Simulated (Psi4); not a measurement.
# SiH4 (silane) at PBE/cc-pVTZ

What is the vertical singlet–triplet gap of SiH4 (silane) at PBE/cc-pVTZ? 

The results are computed with Psi4 1.11.

2 further runs of the same task are left out: 2 that didn't finish.

**What is known from experiment.**

All values here are for the gas-phase molecule and come from reference works, so they suit general comparison rather than fine tests. The Si–H bond length is given as 1.480 ± 0.005 Å [3], with 1.479 Å [1] and 1.481 Å [2] beside it.

The vibrational fundamentals include the symmetric stretch ν₁ (a₁) at 2187.0 cm⁻¹, the antisymmetric stretch ν₃ (t₂) at 2190.6 cm⁻¹ and the bend ν₄ (t₂) at 914.2 cm⁻¹ [7]. Anharmonicity puts the observed stretches roughly 80 cm⁻¹ below harmonic frequencies, far more than the gap between the two.

The standard enthalpy of formation of the gas is 34.3 kJ/mol [4]; another compilation gives 8.2 kcal/mol at 298.15 K [6], which is the same value within rounding. Relative to a static reaction energy from solid silicon and H₂, zero-point motion raises the enthalpy by about 20 kJ/mol, and thermal terms at room temperature lower it by about 10 kJ/mol.

The first ionisation energy is 11.00 ± 0.02 eV [10]. This corresponds to the adiabatic threshold; vertical ionisation lies more than 1 eV higher, because the cation distorts strongly from the tetrahedral shape.

For the Si 2p core level, Rydberg series limits in soft X-ray absorption lie at 107.2 eV (2p₃/₂) and 107.8 eV (2p₁/₂) [9]. The difference of 0.6 eV is the spin-orbit splitting. Photoelectron spectroscopy gives a Si 2p binding energy of 107.1 eV [12], slightly below both limits.

Gas-kinetic measurements give Arrhenius activation energies for hydrogen abstraction. For attack by CF₃ they are 4.9 kcal/mol with SiH₄ and 6.0 kcal/mol with SiD₄; for CH₃ they are 6.9 and 8.2 kcal/mol [8]. Deuteration thus raises the activation energy by 1.1 and 1.3 kcal/mol, in the direction expected from the lower zero-point energy of the Si–D bond. These are fitted rate parameters, not classical barrier heights.

The remaining values are less secure. The bend ν₂ (e) is listed at 974.6 cm⁻¹ [7], a little above the usual value of about 970 cm⁻¹. Stretching frequencies of 2180 cm⁻¹ (symmetric) and 2183 cm⁻¹ (antisymmetric) [1] are old and several cm⁻¹ too low. A formation enthalpy of 30.54 kJ/mol [5] is likewise an older figure, below the now usual 34 kJ/mol. The average dipole polarizability of 5.44 × 10⁻²⁴ cm³ [11] is unusually high, the usual value being about 4.8 × 10⁻²⁴ cm³.

Sources

[1] a printed reference work, on XH stretching frequencies of simple hydrides
[2] a printed reference work, on equilibrium geometries of small hydride molecules
[3] a printed reference work, on bond lengths and angles of inorganic molecules
[4] a printed reference work, on standard thermodynamic data of inorganic substances
[5] a printed reference work, on standard thermochemical data of inorganic and organic substances
[6] a printed reference work, on standard thermochemical properties of inorganic compounds
[7] a printed reference work, on vibrational frequencies of small polyatomic molecules
[8] a printed reference work, on gas-phase hydrogen abstraction by radicals from silanes
[9] a printed reference work, on synchrotron absorption and photoionization spectroscopy of molecules
[10] a printed reference work, on ionisation energies of gas-phase atoms and small molecules
[11] a printed reference work, on average electric dipole polarizabilities of molecules
[12] a printed reference work, on core-level binding energies from photoelectron spectroscopy

The runs below aren't set against these values.

## (1) The structure to begin with

The species is SiH4 (5 atoms), meant as a singlet with charge 0. As SMILES, `[SiH4]`. The coordinates come from a PBE0-D4/def2-TZVP relaxation.

Bond lengths: Si1–H2 1.485 Å, Si1–H3 1.485 Å, Si1–H4 1.485 Å, Si1–H5 1.485 Å. Angles: H2–Si1–H3 109.5°, H2–Si1–H4 109.5°, H2–Si1–H5 109.5°, H3–Si1–H4 109.5°, H3–Si1–H5 109.5°, H4–Si1–H5 109.5°.

## (2) The energy at PBE/cc-pVTZ

File h4si.xyz:

```xyz
5
H4Si
Si     0.000000     0.000000    -0.000100
H      0.967600    -0.688400     0.890900
H     -1.331000     0.044900     0.656000
H     -0.105100    -0.740300    -1.282600
H      0.468500     1.383800    -0.264200
```

File job.py:

```python
import psi4

psi4.set_memory('1600 MB')
psi4.set_num_threads(1)
psi4.set_output_file('output.dat', False)

with open('h4si.xyz') as f:
    atoms = ''.join(f.readlines()[2:])
molecule = psi4.geometry('0 1\n' + atoms + 'symmetry c1\nno_reorient\nno_com')

options = {'basis': 'cc-pVTZ', 'puream': True, 'e_convergence': 1e-09, 'd_convergence': 1e-08, 'scf_type': 'pk', 'dft_radial_points': 99, 'dft_spherical_points': 590}
psi4.set_options(options)

E, wfn = psi4.energy('PBE', return_wfn=True)
psi4.oeprop(wfn, 'MAYER_INDICES', 'QUADRUPOLE', 'MULLIKEN_CHARGES')
print(f'total energy {E:.8f} hartree = {E * 27.211386:.5f} eV')
```

Started as:

```bash
python job.py
```

output.dat:

```text
[...]
  Running in c1 symmetry.
[...]
  Nuclear repulsion =   21.270588269772578
[...]
  Multiplicity = 1
[...]
  Nalpha       = 9
  Nbeta        = 9
[...]
    Number of basis functions: 90
[...]
   @RKS iter   1:  -291.65448734003678   -2.65103e-01   3.86158e-03 ADIIS/DIIS
[...]
   @RKS iter   8:  -291.72286211606701   -9.09495e-13   7.59353e-09 DIIS
[...]
    Orbital Energies [Eh]
    ---------------------
    Doubly Occupied:
       1A    -65.421726     2A     -5.053192     3A     -3.463576
       4A     -3.463575     5A     -3.463575     6A     -0.494935
       7A     -0.312915     8A     -0.312898     9A     -0.312883
[...]
  @RKS Final Energy:  -291.72286211606701
   => Energetics <=
    Nuclear Repulsion Energy =             21.2705882697725777
    One-Electron Energy =                -445.6609621995154953
    Two-Electron Energy =                 154.8475122211365829
    DFT Exchange-Correlation Energy =     -22.1800004074606854
    Empirical Dispersion Energy =           0.0000000000000000
    VV10 Nonlocal Energy =                  0.0000000000000000
    Total Energy =                       -291.7228621160670059
[...]
 Multipole Moments:
 ------------------------------------------------------------------------------------
     Multipole            Electronic (a.u.)      Nuclear  (a.u.)        Total (a.u.)
 ------------------------------------------------------------------------------------
 L = 1.  Multiply by 2.5417464519 to convert [e a0] to [Debye]
 Dipole X            :         -0.0000012            0.0000000           -0.0000012
 Dipole Y            :         -0.0000073            0.0000000           -0.0000073
 Dipole Z            :          0.0022748           -0.0024566           -0.0001819
 Magnitude           :                                                    0.0001820
 L = 2.  Multiply by 1.3450342976 to convert [e a0^2] to [Debye ang]
 Quadrupole XX       :        -22.8313417           10.4930348          -12.3383069
 Quadrupole XY       :         -0.0008540            0.0009217            0.0000677
[...]
  Mulliken Charges: (a.u.)
   Center  Symbol    Alpha    Beta     Spin     Total
       1    SI     6.96190  6.96190  0.00000  0.07621
       2     H     0.50953  0.50953  0.00000 -0.01905
       3     H     0.50953  0.50953  0.00000 -0.01906
       4     H     0.50952  0.50952  0.00000 -0.01904
       5     H     0.50953  0.50953  0.00000 -0.01906
   Total alpha =  9.00000, Total beta =  9.00000, Total charge =  0.00000
  Mayer Bond Indices:
[...]
```

The script printed:

```text
total energy -291.72286212 hartree = -7938.18341 eV
```

Wall time 8.7 s (1 thread of AMD EPYC 9R45 (Zen 5), shared host); peak memory 0.89 GiB.

## (3) The triplet: energy and forces at UPBE/cc-pVTZ

File h4si_ase.py:

```python
import numpy as np
from ase.calculators.psi4 import Psi4
from ase import Atoms

atoms = Atoms(['Si', 'H', 'H', 'H', 'H'], positions=[
    [0.000000, 0.000000, -0.000100],
    [0.967600, -0.688400, 0.890900],
    [-1.331000, 0.044900, 0.656000],
    [-0.105100, -0.740300, -1.282600],
    [0.468500, 1.383800, -0.264200],
])
calc = Psi4(atoms=atoms, method='pbe', basis='cc-pVTZ', memory='1600MB', num_threads=1, charge=0, multiplicity=3, label='calc', reference='uks')
calc.psi4.set_options({'puream': True, 'e_convergence': 1e-09, 'd_convergence': 1e-08, 'scf_type': 'pk', 'dft_radial_points': 99, 'dft_spherical_points': 590, 'maxiter': 200})
atoms.calc = calc

forces = atoms.get_forces()
print(f'energy: {atoms.get_potential_energy():.6f} eV')
print('forces / eV A^-1')
print(np.round(forces, 5))
```

Started as:

```bash
python h4si_ase.py
```

calc.dat:

```text
[...]
  Running in c1 symmetry.
[...]
  Nuclear repulsion =   21.270588269772578
[...]
  Multiplicity = 3
[...]
  Nalpha       = 10
  Nbeta        = 8
[...]
    Number of basis functions: 90
[...]
   @UKS iter   1:  -291.33664805901833    5.27366e-02   3.89433e-03 DIIS/ADIIS
[...]
   @UKS iter  43:  -291.41849663329964   -1.19371e-12   4.19922e-09 DIIS
[...]
   @S^2 Observed:                2.006233032E+00
[...]
    Orbital Energies [Eh]
    ---------------------
    Alpha Occupied:
       1A    -65.466518     2A     -5.094131     3A     -3.509706
       4A     -3.503085     5A     -3.502616     6A     -0.544808
       7A     -0.378663     8A     -0.358992     9A     -0.351931
      10A     -0.033875
    Alpha Virtual:
      11A     -0.023150    12A     -0.019683    13A      0.003928
      14A      0.111352    15A      0.130491    16A      0.137040
      17A      0.148478    18A      0.151083    19A      0.193835
      20A      0.253462    21A      0.261562    22A      0.264348
      23A      0.346132    24A      0.472608    25A      0.482886
[...]
  @UKS Final Energy:  -291.41849663329964
   => Energetics <=
    Nuclear Repulsion Energy =             21.2705882697725777
    One-Electron Energy =                -444.7326636870712946
    Two-Electron Energy =                 154.1539951746810289
    DFT Exchange-Correlation Energy =     -22.1104163906819764
    Empirical Dispersion Energy =           0.0000000000000000
    VV10 Nonlocal Energy =                  0.0000000000000000
    Total Energy =                       -291.4184966332996396
[...]
 Multipole Moments:
 ------------------------------------------------------------------------------------
     Multipole            Electronic (a.u.)      Nuclear  (a.u.)        Total (a.u.)
 ------------------------------------------------------------------------------------
 L = 1.  Multiply by 2.5417464519 to convert [e a0] to [Debye]
 Dipole X            :         -0.1035988            0.0000000           -0.1035988
 Dipole Y            :         -0.1842437            0.0000000           -0.1842437
 Dipole Z            :          0.4427433            0.0004094            0.4431527
 Magnitude           :                                                    0.4909814
[...]
  -Total Gradient:
     Atom            X                  Y                   Z
    ------   -----------------  -----------------  -----------------
       1       -0.017683124471    -0.031495463356     0.075672042770
       2       -0.008437782556     0.012300435360    -0.057703430623
       3        0.031632687811     0.028910434567    -0.041342397756
       4        0.013169985327    -0.004805783274     0.015453225225
       5       -0.018681330969    -0.004909796927     0.007920400907
[...]
```

On the terminal:

```text
energy: -7929.901207 eV
forces / eV A^-1
[[ 0.9093   1.61956 -3.89121]
 [ 0.43389 -0.63251  2.96723]
 [-1.62662 -1.48663  2.12591]
 [-0.67723  0.24712 -0.79464]
 [ 0.96063  0.25247 -0.40728]]
```

It took 52 s on 1 thread of AMD EPYC 9R45 (Zen 5), shared host; peak memory 0.93 GiB.

## (4) Results

At PBE/cc-pVTZ:

```
                                        quantity          value
                           singlet: total energy  -291.72286 Eh
                          singlet: dipole moment         0.00 D
                            singlet: HOMO energy       -8.51 eV
                            singlet: LUMO energy        0.31 eV
                          singlet: HOMO–LUMO gap        8.83 eV
                           triplet: total energy  -291.41850 Eh
                          triplet: dipole moment         1.25 D
     triplet: HOMO energy (highest over α and β)       -0.92 eV
                                   triplet: ⟨S²⟩          2.006
               triplet: largest force on an atom     4.312 eV/Å
vertical energy of the triplet above the singlet       8.282 eV
```

In words: At this shape the triplet lies 8.28 eV (799 kJ/mol) above the singlet.
